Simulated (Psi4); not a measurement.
# One shape, several levels: triplet BrCl

Wanted: a comparison of 3 runs (U-revPBE/def2-TZVPPD, UB3LYP/def2-TZVPPD, UBLYP/def2-TZVPPD) of triplet BrCl. 

The results are computed with Psi4 1.11.

10 further runs of the same task are left out: 7 that didn't finish, 3 set aside as unsound or not needed.

**Experimental background.**

The values below refer to the gaseous diatomic molecule and come from reference works.

Microwave spectroscopy gives an equilibrium bond length r_e of 2.136091 ± 0.000021 Å [4]. Other compiled bond lengths are 2.138 Å [6] and 2.14 Å, the latter resting mainly on molecular spectroscopy [5]. Because r_e refers to the minimum of the potential curve, it can be compared directly with a calculated minimum, without a vibrational correction.

The energy for dissociation into gaseous Br and Cl atoms is listed as 51.5 kcal/mol at 298 K [1]. Compiled bond energies are 51.5 kcal/mol [2] and 52.1 kcal/mol [3]. The formation enthalpy at 298 K, combined with the well-known enthalpies of the atoms, leads to slightly more than 52 kcal/mol, which favours the higher figure at that temperature. A static calculation without spin–orbit coupling should give a larger well depth. Fine structure of the separated atoms, chiefly bromine, lowers the measured energy by about 4 kcal/mol, and zero-point motion lowers it by a further 0.6 kcal/mol or so. Thermal enthalpy at 298 K restores about 0.7 kcal/mol.

The standard enthalpy of formation of the gas is 14.6 kJ/mol [7], also given as 3.50 kcal/mol at 298 K [8]. At 0 K it is 5.28 kcal/mol [9]. The two temperatures involve different reference states, since bromine is liquid at 298 K and crystalline at 0 K.

The electric dipole moment has a magnitude of 0.52 D [10].

The nuclear quadrupole coupling constant eQq/h of ³⁵Cl, from hyperfine structure in the microwave rotational spectrum, is −103.6 MHz [12]; a 1955 compilation gives the same magnitude [11]. This is an early value, and later microwave work puts the magnitude roughly 1 % lower. For ⁷⁹Br the magnitude is 876.8 MHz [11].

Sources

[1] a printed reference work, on bond dissociation energies of gaseous molecules
[2] a printed reference work, on lone pairs, electronegativity and diatomic bond energies
[3] a printed reference work, on bond properties of heteronuclear diatomic molecules
[4] a printed reference work, on nuclear moments and diatomic microwave bond lengths
[5] a printed reference work, on bond energies and bond lengths of simple molecules
[6] a printed reference work, on bond force constants and lengths of diatomic molecules
[7] a printed reference work, on standard thermodynamic properties of inorganic substances
[8] a printed reference work, on thermodynamic properties of gaseous interhalogen compounds
[9] a printed reference work, on thermochemical properties of bromine and cadmium compounds
[10] a printed reference work, on molecular shape, bond polarity and dipole moments
[11] a printed reference work, on nuclear quadrupole coupling in diatomic halides
[12] a printed reference work, on nuclear quadrupole coupling constants and chemical bonding

The runs below aren't set against these values.

### Step 1. The structure to begin with

The species is BrCl (2 atoms), meant as a triplet with charge 0. As SMILES of the parent species, `ClBr`. The bond length is the one measured for the parent species. That shape belongs to the parent species and isn't relaxed for this state.

Bond lengths: Cl1–Br2 2.136 Å.

### Step 2. The energy at U-revPBE/def2-TZVPPD (run 1)

File brcl.json:

```json
{
  "schema_name": "qcschema_input",
  "schema_version": 1,
  "molecule": {
    "schema_name": "qcschema_molecule",
    "schema_version": 2,
    "symbols": ["Cl", "Br"],
    "geometry": [0.0, 0.0, 0.0, 0.0, 0.0, 4.03657783],
    "molecular_charge": 0,
    "molecular_multiplicity": 3,
    "fix_symmetry": "c1"
  },
  "driver": "energy",
  "model": {
    "method": "revpbe",
    "basis": "def2-TZVPPD"
  },
  "keywords": {
    "reference": "uks",
    "puream": true,
    "e_convergence": 1e-09,
    "d_convergence": 1e-08,
    "scf_type": "pk",
    "dft_radial_points": 99,
    "dft_spherical_points": 590,
    "maxiter": 100
  }
}
```

Command:

```
$ psi4 --qcschema brcl.json -n 1 --memory 1600MB
```

stdout:

```text
[...]
  Running in c1 symmetry.
[...]
  Nuclear repulsion =  147.402087872042841
[...]
  Multiplicity = 3
[...]
  Nalpha       = 27
  Nbeta        = 25
[...]
    Number of basis functions: 108
[...]
   @UKS iter   1: -3033.60298633823049   -1.00914e+00   1.49243e-02 ADIIS/DIIS
[...]
   @UKS iter  17: -3033.96055109907047   -5.45697e-12   4.11600e-09 DIIS
[...]
   @S^2 Observed:                2.002941062E+00
[...]
  @UKS Final Energy: -3033.96055109907047
   => Energetics <=
    Nuclear Repulsion Energy =            147.4020878720428414
    One-Electron Energy =               -4510.0210500424836937
    Two-Electron Energy =                1447.9059961827538245
    DFT Exchange-Correlation Energy =    -119.2475851113836711
    Empirical Dispersion Energy =           0.0000000000000000
    VV10 Nonlocal Energy =                  0.0000000000000000
    Total Energy =                      -3033.9605510990704715
[...]
 Multipole Moments:
 ------------------------------------------------------------------------------------
     Multipole            Electronic (a.u.)      Nuclear  (a.u.)        Total (a.u.)
 ------------------------------------------------------------------------------------
 L = 1.  Multiply by 2.5417464519 to convert [e a0] to [Debye]
 Dipole X            :         -0.0000000            0.0000000           -0.0000000
 Dipole Y            :          0.0000000            0.0000000            0.0000000
 Dipole Z            :          4.3274313           -4.1717849            0.1556464
 Magnitude           :                                                    0.1556464
[...]
```

The result, in JSON:

```text
{
 "driver": "energy",
 "model": {
  "method": "revpbe",
  "basis": "def2-TZVPPD"
 },
 "success": true,
 "return_result": -3033.9605510990705,
 "properties": {
  "calcinfo_nbasis": 108,
  "calcinfo_nmo": 108,
  "calcinfo_nalpha": 27,
  "calcinfo_nbeta": 25,
  "calcinfo_natom": 2,
  "nuclear_repulsion_energy": 147.40208787204284,
  "return_energy": -3033.9605510990705,
  "scf_one_electron_energy": -4510.021050042484,
  "scf_two_electron_energy": 1447.9059961827538,
  "scf_xc_energy": -119.24758511138367,
  "scf_dipole_moment": [-1.4282216171422303e-10, 3.183818268641197e-10, 0.15564635971893814],
  "scf_total_energy": -3033.9605510990705,
  "scf_iterations": 17
 }
}
```

It took 58 s on 1 thread of AMD EPYC, shared host; peak memory 0.6 GiB.

### Step 3. The energy at UB3LYP/def2-TZVPPD (run 2)

File brcl.py:

```python
import psi4

psi4.set_memory('1600 MB')
psi4.set_num_threads(1)
psi4.set_output_file('run.log', False)

m = psi4.geometry("""
0 3
Cl     0.00000000     0.00000000     0.00000000
Br     0.00000000     0.00000000     4.03657783
units au
symmetry c1
no_reorient
no_com
""")

psi4.set_options({
    'basis': 'def2-TZVPPD',
    'reference': 'uks',
    'puream': True,
    'e_convergence': 1e-09,
    'd_convergence': 1e-08,
    'scf_type': 'pk',
    'dft_radial_points': 99,
    'dft_spherical_points': 590,
    'maxiter': 100,
})

E, wfn = psi4.energy("b3lyp", return_wfn=True)
print(f'total energy {E:.8f} hartree = {E * 27.211386:.5f} eV')
```

Command:

```
$ python brcl.py
```

run.log:

```text
[...]
  Running in c1 symmetry.
[...]
  Nuclear repulsion =  147.402087872042841
[...]
  Multiplicity = 3
[...]
  Nalpha       = 27
  Nbeta        = 25
[...]
    Number of basis functions: 108
[...]
   @UKS iter   1: -3033.98294261524734   -1.13467e+00   1.41276e-02 ADIIS/DIIS
[...]
   @UKS iter  13: -3034.30098572952284   -5.45697e-12   1.31405e-09 DIIS
[...]
   @S^2 Observed:                2.005022404E+00
[...]
  @UKS Final Energy: -3034.30098572952284
   => Energetics <=
    Nuclear Repulsion Energy =            147.4020878720428414
    One-Electron Energy =               -4510.3127912623840530
    Two-Electron Energy =                1424.8003557003964943
    DFT Exchange-Correlation Energy =     -96.1906380395784595
    Empirical Dispersion Energy =           0.0000000000000000
    VV10 Nonlocal Energy =                  0.0000000000000000
    Total Energy =                      -3034.3009857295228358
[...]
 Multipole Moments:
 ------------------------------------------------------------------------------------
     Multipole            Electronic (a.u.)      Nuclear  (a.u.)        Total (a.u.)
 ------------------------------------------------------------------------------------
 L = 1.  Multiply by 2.5417464519 to convert [e a0] to [Debye]
 Dipole X            :          0.0000000            0.0000000            0.0000000
 Dipole Y            :          0.0000000            0.0000000            0.0000000
 Dipole Z            :       -141.1026657          141.2802240            0.1775584
 Magnitude           :                                                    0.1775584
[...]
```

Standard output:

```text
total energy -3034.30098573 hartree = -82567.53536 eV
```

Wall time 51 s (1 thread of AMD EPYC, shared host); peak memory 0.59 GiB.

### Step 4. Energy and forces at UBLYP/def2-TZVPPD (run 3)

File run.py:

```python
import psi4

psi4.set_memory(1600000000)
psi4.set_num_threads(1)
psi4.set_output_file('run.log', False)

mol = psi4.geometry("""
0 3
Cl     0.00000000     0.00000000     0.00000000
Br     0.00000000     0.00000000     4.03657783
units au
symmetry c1
no_reorient
no_com
""")

options = {'basis': 'def2-TZVPPD', 'reference': 'uks', 'puream': True, 'e_convergence': 1e-09, 'd_convergence': 1e-08, 'scf_type': 'pk', 'dft_radial_points': 99, 'dft_spherical_points': 590, 'maxiter': 100}
psi4.set_options(options)

E, wfn = psi4.gradient("blyp", return_wfn=True)
psi4.oeprop(wfn, "MULLIKEN_CHARGES", "DIPOLE", "LOWDIN_CHARGES", title="BLYP")
print('gradient / Eh bohr^-1')
print(E.np.round(6))
print(f'energy = {wfn.energy():.10f} Eh')
for k, v in sorted(psi4.core.scalar_variables().items()):
    print(f'{k:45s} {v:18.10f}')
```

Command:

```
$ python run.py
```

run.log:

```text
[...]
  Running in c1 symmetry.
[...]
  Nuclear repulsion =  147.402087872042841
[...]
  Multiplicity = 3
[...]
  Nalpha       = 27
  Nbeta        = 25
[...]
    Number of basis functions: 108
[...]
   @UKS iter   1: -3033.92729201592601   -1.00546e+00   1.50148e-02 DIIS/ADIIS
[...]
   @UKS iter  23: -3034.29031699585494   -9.09495e-13   6.36976e-09 DIIS
[...]
   @S^2 Observed:                2.002508380E+00
[...]
  @UKS Final Energy: -3034.29031699585494
   => Energetics <=
    Nuclear Repulsion Energy =            147.4020878720428414
    One-Electron Energy =               -4509.8624380685432698
    Two-Electron Energy =                1447.7345796956590220
    DFT Exchange-Correlation Energy =    -119.5645464950133317
    Empirical Dispersion Energy =           0.0000000000000000
    VV10 Nonlocal Energy =                  0.0000000000000000
    Total Energy =                      -3034.2903169958549370
[...]
  -Total Gradient:
     Atom            X                  Y                   Z
    ------   -----------------  -----------------  -----------------
       1        0.000000000073     0.000000000000     0.115575488182
       2       -0.000000000075     0.000000000000    -0.115582292974
[...]
  Mulliken Charges: (a.u.)
   Center  Symbol    Alpha    Beta     Spin     Total
       1    CL     8.96508  8.10497  0.86010 -0.07005
       2    BR    18.03492 16.89503  1.13990  0.07005
   Total alpha = 27.00000, Total beta = 25.00000, Total charge = -0.00000
  Lowdin Charges: (a.u.)
   Center  Symbol    Alpha    Beta     Spin     Total
       1    CL     9.00924  8.11194  0.89731 -0.12118
       2    BR    17.99076 16.88806  1.10269  0.12118
  Total alpha = 27.00000, Total beta = 25.00000, Total charge = -0.00000
```

On the terminal:

```text
gradient / Eh bohr^-1
[[ 0.        0.        0.115575]
 [-0.        0.       -0.115582]]
energy = -3034.2903169959 Eh
CURRENT ENERGY                                  -3034.2903169959
CURRENT REFERENCE ENERGY                        -3034.2903169959
DD SOLVATION ENERGY                                 0.0000000000
DFT FUNCTIONAL TOTAL ENERGY                     -3034.2903169959
DFT TOTAL ENERGY                                -3034.2903169959
DFT VV10 ENERGY                                     0.0000000000
DFT XC ENERGY                                    -119.5645464950
GRID ELECTRONS ALPHA                               26.9999998015
GRID ELECTRONS BETA                                24.9999997955
GRID ELECTRONS TOTAL                               51.9999995970
NUCLEAR REPULSION ENERGY                          147.4020878720
ONE-ELECTRON ENERGY                             -4509.8624380685
PCM POLARIZATION ENERGY                             0.0000000000
PE ENERGY                                           0.0000000000
SCF ITERATION ENERGY                            -3034.2903169959
SCF ITERATIONS                                     23.0000000000
SCF TOTAL ENERGY                                -3034.2903169959
TWO-ELECTRON ENERGY                              1447.7345796957
XC GRID RADIAL POINTS                              99.0000000000
XC GRID SPHERICAL POINTS                          590.0000000000
XC GRID TOTAL POINTS                           113682.0000000000
```

Wall time 1.7 min (1 thread of AMD EPYC, shared host); peak memory 0.59 GiB.

### Step 5. Overview of the runs

```csv
run,level,task,energy (Eh),dipole moment (D),HOMO energy (eV),⟨S²⟩,wall time
1,U-revPBE/def2-TZVPPD,energy,-3033.960551,0.40,-4.66,2.003,58 s
2,UB3LYP/def2-TZVPPD,energy,-3034.300986,0.45,-5.67,2.005,51 s
3,UBLYP/def2-TZVPPD,gradient,-3034.290317,0.36,-4.54,2.003,1.7 min
```

### Step 6. What came out

| quantity | value |
| --- | --- |
| run 3: total energy | -3034.29032 Eh |
| run 3: dipole moment | 0.36 D |
| run 3: HOMO energy (highest over α and β) | -4.54 eV |
| run 3: ⟨S²⟩ | 2.003 |
| run 3: largest force on an atom | 5.943 eV/Å |

**Reading.** The dipole moment (its size) runs from 0.36 D (UBLYP/def2-TZVPPD) to 0.45 D (UB3LYP/def2-TZVPPD). Totals of different functionals can't be ranked against each other. All runs together took 3.5 min, the longest 1.7 min.

Huber and Herzberg's tables give the ground state of this molecule as 1Σ+; the runs here treat another spin state.
